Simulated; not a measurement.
# One shape, several levels: SiH3Br (SMILES [SiH3]Br)

We compute a comparison of 6 runs (CAM-B3LYP/STO-3G, wB97M-V/STO-3G, RPA@PBE/STO-3G, BCCD(T)/STO-3G, CCSD(T)/STO-3G, FCI/STO-3G) of SiH3Br. 

The calculation is run with an electronic-structure code.

56 further runs of the same task are left out: 6 that didn't finish, 50 set aside as unsound or not needed.

**What is known from experiment.**

All values here refer to gaseous SiH₃Br and are taken from reference compilations.

Microwave spectroscopy gives the Si–Br bond length. One compilation lists 2.210 Å [4]; another lists 2.209 Å [3], an old value that is labelled as an equilibrium length but is probably an effective one. An effective length includes zero-point motion and would normally exceed the minimum-energy distance by a few thousandths of an ångström, more than the difference between the two entries.

Four of the molecule's six fundamentals, all from vibrational spectroscopy, are given here. The two Si–H stretches nearly coincide, with the symmetric ν₁ (a₁) at 2200 cm⁻¹ and the degenerate ν₄ (e) at 2196 cm⁻¹ [2]. The symmetric SiH₃ deformation ν₂ (a₁) lies at 930 cm⁻¹, and the Si–Br stretch ν₃ (a₁) at 430 cm⁻¹ [2]. These are observed transitions, not harmonic frequencies. Anharmonicity matters most for the Si–H stretches, whose harmonic wavenumbers lie higher by roughly 80 cm⁻¹, far more than the separation of ν₁ and ν₄.

Gas-phase measurement of the electric dipole moment gives a total of 1.33 ± 0.03 D [1].

Photoelectron spectroscopy of the gas gives a Si 2p binding energy of 108.0 eV [5], quoted as one energy for the 2p level as a whole.

Sources

[1] a printed reference work, on gas-phase electric dipole moments of inorganic molecules
[2] a printed reference work, on vibrational frequencies of small polyatomic molecules
[3] a printed reference work, on microwave rotational spectra and molecular bond lengths
[4] a printed reference work, on gas-phase molecular structures of inorganic molecules
[5] a printed reference work, on core-level binding energies from photoelectron spectroscopy

The runs below aren't set against these values.

## 1. The molecule

SiH3Br: 5 atoms, total charge 0, spin state singlet. SMILES: `[SiH3]Br`. The H3–Si1 distance was set to 2.221 Å, away from the relaxed value. At this shape a bond of the SMILES string is far longer than usual.

Bond lengths: Si1–Br2 2.219 Å, Si1–H4 1.481 Å, Si1–H5 1.481 Å. Angles: Br2–Si1–H4 108.4°, Br2–Si1–H5 108.4°, H4–Si1–H5 110.5°. A long bond or contact: Si1–H3 2.221 Å.

## 2. A single-point energy at CAM-B3LYP/STO-3G (run 1)

Contents of run.yaml:

```yaml
basis:
  gaussian: {orbitals: STO-3G}
crystal:
  periodic: [false, false, false]
  atoms:
    - {symbol: Si, position_ang: [0.311170, 0.136739, -0.618786]}
    - {symbol: Br, position_ang: [2.311610, -0.624491, -0.032316]}
    - {symbol: H, position_ang: [-1.064550, -0.105170, 1.107850]}
    - {symbol: H, position_ang: [-0.166960, -0.650711, -1.777836]}
    - {symbol: H, position_ang: [0.443080, 1.566199, -0.981176]}
hamiltonian: {xc: {name: CAM-B3LYP}}
accuracy: high
```

Run with:

```sh
$ dft run run.yaml --threads 1 --pin off --max-ram 3480MiB --events-out events.jsonl --progress --plain --runs-dir runs
```

The program printed:

```text
Warning: RAYON_NUM_THREADS=1 ignored (pool sized by the plan → 1); use --threads N
Functional definition: CAM-B3LYP
  name "CAM-B3LYP"
  parameter alpha = 0.19
  parameter beta = 0.46
  parameter omega = 0.33/bohr
  parameter ac = 0.81
  exchange = (1 - alpha - beta)*b88_x + beta*b88_x_sr(omega) + alpha*exact_x + beta*exact_x_lr(omega)
  correlation = (1 - ac)*vwn5_c + ac*lyp_c
440 factors; integrals over basis functions are off by at most 1.1e-8 eV
160 factors; integrals over basis functions are off by at most 1.5e-9 eV
mean field evaluation 1: about -77111.6396 eV, gradient 2.3e1 eV
mean field evaluation 2: about -77112.2148 eV, gradient 2.0e1 eV
mean field evaluation 4: about -77114.2479 eV, gradient 2.0e-1 eV
mean field evaluation 8: about -77114.1901 eV, gradient 5.1e-4 eV
mean field evaluation 16: about -77114.1901 eV, gradient 1.5e-8 eV
mean field -77114.19010810 eV, -2833.8942165973 hartree, gradient 1.5e-8 eV, S^2 0.000000; 0 other end points of the search recorded, 0 dependent functions left out
reference -77114.19012162 eV, -2833.8942170943 hartree; 26, 26 occupied and 4, 4 virtual orbitals, 440 factors
Total energy: -77114.19012162 eV, -2833.8942170943 hartree
```

Run time: 1.6 s. Hardware: 1 thread of Arm Neoverse V1, shared host; peak memory 0.11 GiB.

## 3. A single-point energy at wB97M-V/STO-3G (run 2)

Contents of molecule.yaml:

```yaml
crystal:
  periodic: [false, false, false]
  atoms:
    - {symbol: Si, position_ang: [0.311170, 0.136739, -0.618786]}
    - {symbol: Br, position_ang: [2.311610, -0.624491, -0.032316]}
    - {symbol: H, position_ang: [-1.064550, -0.105170, 1.107850]}
    - {symbol: H, position_ang: [-0.166960, -0.650711, -1.777836]}
    - {symbol: H, position_ang: [0.443080, 1.566199, -0.981176]}
basis:
  gaussian:
    orbitals: STO-3G
magnetization:
  spin_polarized: false
hamiltonian:
  xc: {name: wB97M-V}
accuracy: high
```

Run with:

```sh
$ dft run molecule.yaml --threads 1 --pin off --max-ram 3480MiB --events-out events.jsonl --progress --plain --runs-dir runs
```

The program printed (excerpt; [...] marks lines left out):

```text
Warning: RAYON_NUM_THREADS=1 ignored (pool sized by the plan → 1); use --threads N
Functional definition: wB97M-V
  name "wB97M-V"
[...]
  gx(w, u) = 1 - cx + cx01*u + cx10*w
  gss(w, u) = css00 + css04*u^4 + css10*w + css20*w^2 + css43*w^4*u^3
  gos(w, u) = cos00 + cos10*w + (cos20 + cos21*u)*w^2 + (cos60 + cos61*u)*w^6
[...]
      + integral(e_c_pw_mod_opposite_spin*gos(b97_w_opposite, b97_u_opposite)) + vv10(b, c)
440 factors; integrals over basis functions are off by at most 1.1e-8 eV
150 factors; integrals over basis functions are off by at most 1.2e-9 eV
[...]
mean field -77116.06232367 eV, -2833.9630192503 hartree, gradient 2.0e-8 eV, S^2 0.000000; 0 other end points of the search recorded, 0 dependent functions left out
reference -77116.06232618 eV, -2833.9630193428 hartree; 26, 26 occupied and 4, 4 virtual orbitals, 440 factors
Total energy: -77116.06232618 eV, -2833.9630193428 hartree
```

It took 23 s on 1 thread of Arm Neoverse V1, shared host; peak memory 0.3 GiB.

Runs 3 to 5 aren't shown in full; the table further down has their settings and results.

## 4. A single-point energy at FCI/STO-3G (run 6)

Contents of job.yaml:

```yaml
crystal:
  periodic: [false, false, false]
  atoms:
    - {symbol: Si, position_ang: [0.311170, 0.136739, -0.618786]}
    - {symbol: Br, position_ang: [2.311610, -0.624491, -0.032316]}
    - {symbol: H, position_ang: [-1.064550, -0.105170, 1.107850]}
    - {symbol: H, position_ang: [-0.166960, -0.650711, -1.777836]}
    - {symbol: H, position_ang: [0.443080, 1.566199, -0.981176]}
basis:
  gaussian:
    orbitals: STO-3G
accuracy: high
correlation:
  method: fci
  frozen_orbitals: {Br: 9, H: 0, Si: 5}
```

Run with:

```sh
$ dft run job.yaml --threads 1 --pin off --max-ram 3480MiB --events-out events.jsonl --progress --plain --runs-dir runs
```

The program printed:

```text
Warning: RAYON_NUM_THREADS=1 ignored (pool sized by the plan → 1); use --threads N
Functional definition: HF
  name "HF"
  exchange = exact_x
  correlation = 0
440 factors; integrals over basis functions are off by at most 1.1e-8 eV
mean field evaluation 1: about -77058.0767 eV, gradient 1.8e1 eV
mean field evaluation 2: about -77058.0874 eV, gradient 1.8e1 eV
mean field evaluation 4: about -77059.9714 eV, gradient 7.9e-1 eV
mean field evaluation 8: about -77059.9741 eV, gradient 4.7e-6 eV
mean field -77059.97413435 eV, -2831.9018163110 hartree, gradient 8.1e-8 eV, S^2 0.000000; 0 other end points of the search recorded, 0 dependent functions left out; unrestricted orbitals would lower it
mean field evaluation 16: about -77060.5427 eV, gradient 2.5e-2 eV
14 core orbitals not correlated: weight in the atoms' cores, before any rotation towards them, 1.000 or more for the frozen orbitals, at most 0.000 for the correlated occupied ones
reference -77059.97413435 eV, -2831.9018163110 hartree; 12, 12 occupied and 4, 4 virtual orbitals, 440 factors
state -77063.00427097 eV, -2832.0131717779 hartree
Total energy: -77063.00427097 eV, -2832.0131717779 hartree
```

Run time: 5.4 s. Hardware: 1 thread of Arm Neoverse V1, shared host; peak memory 0.21 GiB.

## 5. Overview of the runs

| run | level | frozen core orbitals | energy (Eh) | wall time |
| --- | --- | --- | --- | --- |
| 1 | CAM-B3LYP/STO-3G | – | -2833.894217 | 1.6 s |
| 2 | wB97M-V/STO-3G | – | -2833.963019 | 23 s |
| 3 | RPA@PBE/STO-3G | 14 | -2832.044296 | 2.2 s |
| 4 | BCCD(T)/STO-3G | 14 | -2832.012505 | 0.46 s |
| 5 | CCSD(T)/STO-3G | 14 | -2832.012519 | 0.36 s |
| 6 | FCI/STO-3G | 14 | -2832.013172 | 5.4 s |

## 6. Results

| quantity | value |
| --- | --- |
| run 6: total energy | -2832.01317 Eh |
| run 6: correlation energy (14 core orbitals frozen) | -111.4 mEh |

What this shows: Against full CI in this basis: BCCD(T) +0.7 mEh; CCSD(T) +0.7 mEh. Totals of different functionals can't be ranked against each other. In runs 4, 5 the log says that unrestricted orbitals would lower the reference, so the values rest on an unstable closed-shell determinant (other closed-shell runs at this shape may share the fault). In runs 1, 2, 3, 4, 5, 6 the basis is minimal, so the values are rough. All runs together took 33 s, the longest 23 s.
